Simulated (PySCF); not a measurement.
# NClO (nitrosyl chloride) at CCSDT/STO-6G

Aim: the vertical singlet–triplet gap of NClO (nitrosyl chloride) at CCSDT/STO-6G, from 2 runs. 

The results are computed with PySCF 2.14.0.

19 further runs of the same task are left out: 9 that didn't finish, 10 set aside as unsound or not needed.

**Experimental background.**

Nitrosyl chloride is a bent triatomic molecule in which nitrogen is the central atom, bonded to oxygen and to chlorine. The properties below refer to the gas and are compiled values from reference works.

The Cl–N–O angle is 113.3° in the r0 structure, which is an effective geometry for the ground vibrational level [6]. The rotational constants of that level are A0 = 2.849 cm⁻¹, B0 = 0.191 cm⁻¹ and C0 = 0.179 cm⁻¹ [6]. Since B0 and C0 differ by only 0.012 cm⁻¹ while A0 is some fifteen times larger, the molecule is a near-prolate asymmetric top. Its total dipole moment is 1.9 D [5], and its first ionisation energy is 10.87 ± 0.01 eV [4].

The enthalpy of formation of the gas from the elements is 51.71 kJ/mol at 298.15 K [1]; a second work lists the standard value as 51.7 kJ/mol [3]. For the ideal gas at 0 K it is 12.83 ± 0.2 kcal/mol [2], or about 54 kJ/mol. The difference of about 2 kJ/mol between the two temperatures is in line with the heat contents involved, as the elements together take up slightly more heat on warming than the compound does. Zero-point motion makes the 0 K enthalpy higher, by roughly 0.7 kcal/mol, than the static energy difference between the molecule and its elements.

Sources

[1] a printed reference work, on standard thermodynamic data of inorganic substances
[2] a printed reference work, on enthalpies of formation of small gas molecules
[3] a printed reference work, on standard thermodynamic properties of inorganic substances
[4] a printed reference work, on gas-phase ionization energies and ion thermochemistry of chlorine compounds
[5] a printed reference work, on dielectric and surface properties of inorganic substances
[6] a printed reference work, on rotational constants and geometry of small molecules

The runs below aren't set against these values.

## Step 1: The molecule

The species is NClO (3 atoms), meant as a singlet with charge 0. SMILES: `O=NCl`. Geometry: relaxed at PBE0-D4/def2-TZVP.

Bond lengths: O1–N2 1.127 Å, N2–Cl3 1.944 Å. Angles: O1–N2–Cl3 113.9°.

## Step 2: The energy at CCSDT/STO-6G

The input, input.xyz:

```xyz
3
ClNO
O      1.000080    -0.338330     0.513880
N      0.052050    -0.599550    -0.035840
Cl    -1.052130     0.937900    -0.478040
```

The input, run.py:

```python
from pyscf import gto, cc

system = gto.M(
    atom='input.xyz',
    max_memory=1860,
    verbose=3,
    spin=0,
    basis='sto-6g',
)

calc0 = system.RHF()
calc0.conv_tol = 1e-10
calc0.kernel()
if not calc0.converged:
    calc0 = calc0.newton().run(calc0.mo_coeff, calc0.mo_occ)

mycc = cc.CCSDT(calc0, frozen=7)
mycc.kernel()
energy = mycc.e_tot
print(f'total energy: {energy:.8f} hartree')
```

Started as:

```bash
$ OMP_NUM_THREADS=1 python run.py
```

The log of the run:

```text
converged SCF energy = -586.697505126614
_make_eris_incore_RCCSDT

WARN: A large `blksize` is being used, which may cause large memory consumption
      for storing contraction intermediates. If memory is sufficient, consider using
      `pyscf.cc.rccsdt_highm.RCCSDT` instead.

RCCSDT converged
E(RCCSDT) = -586.8727183564714   E_corr = -0.1752132298578614
E_corr(same-spin) = -0.0299267090449506
E_corr(oppo-spin) = -0.145286520812911
total energy: -586.87271836 hartree
```

Wall time 2 s (1 thread of Arm Neoverse V1, shared host); peak memory 0.12 GiB.

## Step 3: The triplet

The input, job.py:

```python
from pyscf import gto, cc

mol = gto.M(
    atom=[
    ('O', (1.000080, -0.338330, 0.513880)),
    ('N', (0.052050, -0.599550, -0.035840)),
    ('Cl', (-1.052130, 0.937900, -0.478040)),
],
    verbose=3,
    spin=2,
    basis='sto-6g',
    max_memory=1860,
    charge=0,
)

mf = mol.UHF()
mf.conv_tol = 1e-10
mf.kernel()
if not mf.converged:
    mf = mf.newton().run(mf.mo_coeff, mf.mo_occ)

mycc = cc.CCSDT(mf, frozen=7)
mycc.kernel()
e_final = mycc.e_tot
print('E = %.10f Eh' % e_final)
```

Started as:

```bash
$ OMP_NUM_THREADS=1 python job.py
```

The log of the run:

```text
WARN: HOMO 0.0104482331858498 >= LUMO -0.295128701844287

converged SCF energy = -586.673150459367  <S^2> = 2.1138035  2S+1 = 3.0749332
_make_eris_incore_UCCSDT

WARN: A large `blksize_v_aaa` is being used, which may cause large memory consumption
      for storing contraction intermediates. If memory is sufficient, consider using
      `pyscf.cc.uccsdt_highm.UCCSDT` instead.

WARN: A large `blksize_v_aab` is being used, which may cause large memory consumption
      for storing contraction intermediates. If memory is sufficient, consider using
      `pyscf.cc.uccsdt_highm.UCCSDT` instead.

UCCSDT converged
E(UCCSDT) = -586.7949222095234   E_corr = -0.1217717501561862
E_corr(same-spin) = -0.0326570824149199
E_corr(oppo-spin) = -0.0891146677412663
E = -586.7949222095 Eh
```

It took 2.5 s on 1 thread of Arm Neoverse V1, shared host; peak memory 0.12 GiB.

## Step 4: Results

At CCSDT/STO-6G, 7 core orbitals frozen:

| quantity | value |
| --- | --- |
| singlet: total energy | -586.87272 Eh |
| singlet: dipole moment (Hartree–Fock density) | 2.29 D |
| singlet: HOMO energy (Hartree–Fock orbitals) | -9.63 eV |
| singlet: LUMO energy (Hartree–Fock orbitals) | 3.79 eV |
| singlet: HOMO–LUMO gap (Hartree–Fock orbitals) | 13.42 eV |
| singlet: correlation energy (7 core orbitals frozen) | -175.2 mEh |
| singlet: T1 diagnostic | 0.020 |
| triplet: total energy | -586.79492 Eh |
| triplet: dipole moment (Hartree–Fock density) | 0.74 D |
| triplet: HOMO energy (Hartree–Fock orbitals) (highest over α and β) | -9.57 eV |
| triplet: LUMO energy (Hartree–Fock orbitals) (lowest over α and β) | 2.04 eV |
| triplet: correlation energy (7 core orbitals frozen) | -121.8 mEh |
| triplet: ⟨S²⟩ of the reference determinant | 2.114 |
| triplet: T1 diagnostic | 0.034 |
| vertical energy of the triplet above the singlet | 2.117 eV |

At this shape the triplet lies 2.12 eV (49 kcal/mol) above the singlet. In a minimal basis such a difference can be off by several eV, whatever the method. Mulliken charges (singlet) of the mean-field density run from -0.22 on Cl3 to +0.22 on N2; they depend strongly on the basis. ⟨S²⟩ (triplet) is 2.11 where a pure triplet has 2.00: the reference is spin-contaminated.
